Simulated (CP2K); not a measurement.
# Cl2 (SMILES ClCl): GFN2-xTB

Aim: the energy change on altering one bond length of Cl2 at GFN2-xTB, from 2 runs. 

The calculation is run with CP2K 2026.2.

2 further runs of the same task are left out: 2 that didn't finish.

**What is known from experiment.**

Molecular chlorine, $\mathrm{Cl_2}$: measured properties

Chlorine is a diatomic gas under ordinary conditions. The values below are compiled ones from reference works and describe the gaseous molecule.

Spectroscopy gives an equilibrium bond length of $0.1989\ \mathrm{nm}$ [7]. Another compilation has $1.99\ \text{Å}$ [2], and an old value from band spectra is $1.98\ \text{Å}$ [8]. The harmonic constant of the stretching vibration is listed as $559.7\ \mathrm{cm^{-1}}$ [2]. An older spectroscopic value of $564.9\ \mathrm{cm^{-1}}$ [7] is doubtful, since it lies above the usual harmonic constant of about $560\ \mathrm{cm^{-1}}$, and the observed fundamental is lower still.

The spectroscopic dissociation energy $D_0$ is $2.481\ \mathrm{eV}$ [7]. The bond dissociation energy at $298\ \mathrm{K}$, from thermochemical data, is $58.2\ \mathrm{kcal/mol}$ [5], or about $2.5\ \mathrm{eV}$; the same figure is also tabulated simply as the bond energy [6]. The value at $298\ \mathrm{K}$ is expected to exceed $D_0$ by about $0.04\ \mathrm{eV}$, because it includes the thermal enthalpy of the atoms and the molecule. A static calculation without spin-orbit coupling should give a well deeper than $D_0$ by roughly $0.1\ \mathrm{eV}$, about one third of it from zero-point energy and the rest from the spin-orbit lowering of the two free atoms.

The first ionization energy is given as $11.48 \pm 0.01\ \mathrm{eV}$ [1] and as $11.50\ \mathrm{eV}$ [2]. For the electron affinity there are two older values, $2.44\ \mathrm{eV}$ [13] and $2.5\ \mathrm{eV}$ [12]. Both are close to the accepted adiabatic affinity of about $2.4\ \mathrm{eV}$; the vertical affinity is much smaller, as the bond lengthens considerably in the anion.

The mean polarizability volume is $4.50\ \text{Å}^3$ from molar refraction [11]. Other compiled values are $4.6 \times 10^{-30}\ \mathrm{m^3}$ [10] and an older $46.1 \times 10^{-25}\ \mathrm{cm^3}$ [9], which agree with each other at about $4.6\ \text{Å}^3$.

The molar heat capacity of the gas at constant pressure is $34.13\ \mathrm{J\,K^{-1}\,mol^{-1}}$ at $288.15\ \mathrm{K}$ and $1\ \mathrm{atm}$ [4]. At constant volume it is $6.01\ \mathrm{cal\,K^{-1}\,mol^{-1}}$ at room temperature [3], slightly below the usual value of roughly $6.1$ in the same unit.

Sources

[1] a printed reference work, on ionization potentials of molecular species
[2] a printed reference work, on atomic polarizabilities and spectroscopic constants of diatomic molecules
[3] a printed reference work, on kinetic theory and specific heats of gases
[4] a printed reference work, on heat capacities of gases and energy equipartition
[5] a printed reference work, on bond dissociation energies of gaseous molecules
[6] a printed reference work, on lone pairs, electronegativity and diatomic bond energies
[7] a printed reference work, on molecular spectroscopy data for small molecules
[8] a printed reference work, on interatomic potentials and constants of diatomic molecules
[9] a printed reference work, on high-pressure gas chromatography with supercritical mobile phases
[10] a printed reference work, on induced dipole interactions and molecular polarizabilities
[11] a printed reference work, on dipole moments and polarizabilities of small molecules
[12] a printed reference work, on ionization and excitation processes in gas plasmas
[13] a printed reference work, on molecular dipole moments, polarizabilities and electron affinities

This is context; the session makes no direct comparison.

## (1) Starting point

The species is Cl2 (2 atoms), meant as a singlet with charge 0. As SMILES, `ClCl`. The coordinates come from a PBE0-D4/def2-TZVP relaxation.

Bond lengths: Cl1–Cl2 1.982 Å.

## (2) A single-point energy at GFN2-xTB

mol.inp reads:

```
&GLOBAL
  PROJECT_NAME mol
  RUN_TYPE ENERGY
  PRINT_LEVEL MEDIUM
&END GLOBAL

&FORCE_EVAL
  METHOD Quickstep
  &DFT
    &QS
      METHOD XTB
      EPS_DEFAULT 1.0E-10
      &XTB
        GFN_TYPE TBLITE
        &TBLITE
          METHOD GFN2
        &END TBLITE
        CHECK_ATOMIC_CHARGES F
      &END XTB
    &END QS
    &POISSON
      PERIODIC NONE
      POISSON_SOLVER ANALYTIC
    &END POISSON
    # SCF settings
    &SCF
      SCF_GUESS ATOMIC
      EPS_SCF 1.0E-07
      MAX_SCF 150
      ADDED_MOS 4
      &DIAGONALIZATION
        ALGORITHM STANDARD
      &END DIAGONALIZATION
      &MIXING
        METHOD DIRECT_P_MIXING
        ALPHA 0.4
      &END MIXING
      &SMEAR ON
        METHOD FERMI_DIRAC
        ELECTRONIC_TEMPERATURE [K] 300
      &END SMEAR
    &END SCF
    # extra output
    &PRINT
      &MOMENTS
        PERIODIC F
        REFERENCE COM
        MAX_MOMENT 1
      &END MOMENTS
      &MO ON
        ENERGIES T
        OCCUPATION_NUMBERS T
        NDIGITS 6
        &EACH
          QS_SCF 0
        &END EACH
        ADD_LAST NUMERIC
      &END MO
      &HIRSHFELD OFF
      &END HIRSHFELD
    &END PRINT
  &END DFT
  # atoms, cell and kinds
  &SUBSYS
    # box in angstrom
    &CELL
      ABC 9.7 8.6 8.9
      PERIODIC NONE
    &END CELL
    &COORD
      UNIT bohr
      Cl     1.5981225    -0.5321469     0.8193852
      Cl    -1.5981225     0.5321469    -0.8193852
    &END COORD
    &TOPOLOGY
      &CENTER_COORDINATES
      &END CENTER_COORDINATES
    &END TOPOLOGY
  &END SUBSYS
&END FORCE_EVAL
```

The run is started by

```bash
$ OMP_NUM_THREADS=1 cp2k.psmp -i mol.inp > mol.out 2>&1
```

Output:

```text
CP2K| version string:                                       CP2K version 2026.2
[...]
 GLOBAL| Method name                                                        CP2K
[...]
 GLOBAL| Run type                                                         ENERGY
[...]
                             - Atoms:                                          2
[...]
                             - Spherical basis functions:                     18
[...]
 Number of electrons:                                                         14
[...]
  *** SCF run converged in     6 steps ***
[...]
  Fermi energy:                                                -0.34196365449118
[...]
 TB_DIPOLE| Moment [Debye]          0.00000000      -0.00000000       0.00000000
 TB_DIPOLE| Derivative [a.u.]       0.00000000       0.00000000       0.00000000
[...]
 ENERGY| Total FORCE_EVAL ( QS ) energy [hartree]             -9.078950550721801
[...]
```

Wall time 0.2 s (1 thread of Arm Neoverse V2, shared host).

## (3) The distorted shape

calc.inp reads:

```
&GLOBAL
  PROJECT calc
  RUN_TYPE ENERGY
  PRINT_LEVEL MEDIUM
&END GLOBAL

&FORCE_EVAL
  METHOD QS
  &DFT
    &QS
      METHOD XTB
      EPS_DEFAULT 1.0E-10
      &XTB
        GFN_TYPE TBLITE
        &TBLITE
          METHOD GFN2
        &END TBLITE
        CHECK_ATOMIC_CHARGES F
      &END XTB
    &END QS
    &POISSON
      PERIODIC NONE
      POISSON_SOLVER ANALYTIC
    &END POISSON
    &SCF
      SCF_GUESS ATOMIC
      EPS_SCF 1.0E-07
      MAX_SCF 150
      ADDED_MOS 4
      &DIAGONALIZATION
        ALGORITHM STANDARD
      &END DIAGONALIZATION
      &MIXING
        METHOD DIRECT_P_MIXING
        ALPHA 0.4
      &END MIXING
      &SMEAR ON
        METHOD FERMI_DIRAC
        ELECTRONIC_TEMPERATURE [K] 300
      &END SMEAR
    &END SCF
    &PRINT
      &MOMENTS
        PERIODIC F
        REFERENCE COM
        MAX_MOMENT 1
      &END MOMENTS
      &MO ON
        ENERGIES T
        OCCUPATION_NUMBERS T
        NDIGITS 6
        &EACH
          QS_SCF 0
        &END EACH
        ADD_LAST NUMERIC
      &END MO
      &HIRSHFELD OFF
      &END HIRSHFELD
    &END PRINT
  &END DFT
  &SUBSYS
    &CELL
      ABC 9.9 8.6 9
      PERIODIC NONE
    &END CELL
    &COORD
      UNIT bohr
      Cl     2.0775838    -0.6917985     1.0652141
      Cl    -1.5981225     0.5321469    -0.8193852
    &END COORD
    &TOPOLOGY
      &CENTER_COORDINATES
      &END CENTER_COORDINATES
    &END TOPOLOGY
  &END SUBSYS
&END FORCE_EVAL
```

The run is started by

```bash
$ OMP_NUM_THREADS=1 cp2k.psmp -i calc.inp -o calc.out
```

Output:

```text
CP2K| version string:                                       CP2K version 2026.2
[...]
 GLOBAL| Method name                                                        CP2K
[...]
 GLOBAL| Run type                                                         ENERGY
[...]
                             - Atoms:                                          2
[...]
                             - Spherical basis functions:                     18
[...]
 Number of electrons:                                                         14
[...]
  *** SCF run converged in     6 steps ***
[...]
  Fermi energy:                                                -0.40931783605753
[...]
 TB_DIPOLE| Moment [Debye]          0.00000000      -0.00000000       0.00000000
 TB_DIPOLE| Derivative [a.u.]       0.00000000       0.00000000       0.00000000
[...]
 ENERGY| Total FORCE_EVAL ( QS ) energy [hartree]             -9.063646698676438
[...]
```

It took 0.2 s on 1 thread of Arm Neoverse V2, shared host.

## (4) Summary of results

At GFN2-xTB:

| quantity | value |
| --- | --- |
| first shape: total energy | -9.07895 Eh |
| first shape: dipole moment (from atomic charges alone) | 0.00 D |
| first shape: HOMO energy | -11.96 eV |
| first shape: LUMO energy | -8.39 eV |
| first shape: HOMO–LUMO gap | 3.57 eV |
| first shape: dispersion energy | -1.99 kJ/mol |
| distorted shape: total energy | -9.06365 Eh |
| distorted shape: dipole moment (from atomic charges alone) | 0.00 D |
| distorted shape: HOMO energy | -12.21 eV |
| distorted shape: LUMO energy | -10.22 eV |
| distorted shape: HOMO–LUMO gap | 1.99 eV |
| distorted shape: dispersion energy | -1.97 kJ/mol |
| energy change with the Cl1–Cl2 bond stretched from 1.982 to 2.280 Å | 0.416 eV |

In words: With the Cl1–Cl2 bond stretched from 1.982 to 2.280 Å the energy rises by 0.42 eV (9.6 kcal/mol). The first shape isn't relaxed at this level, so the change isn't measured from a minimum.
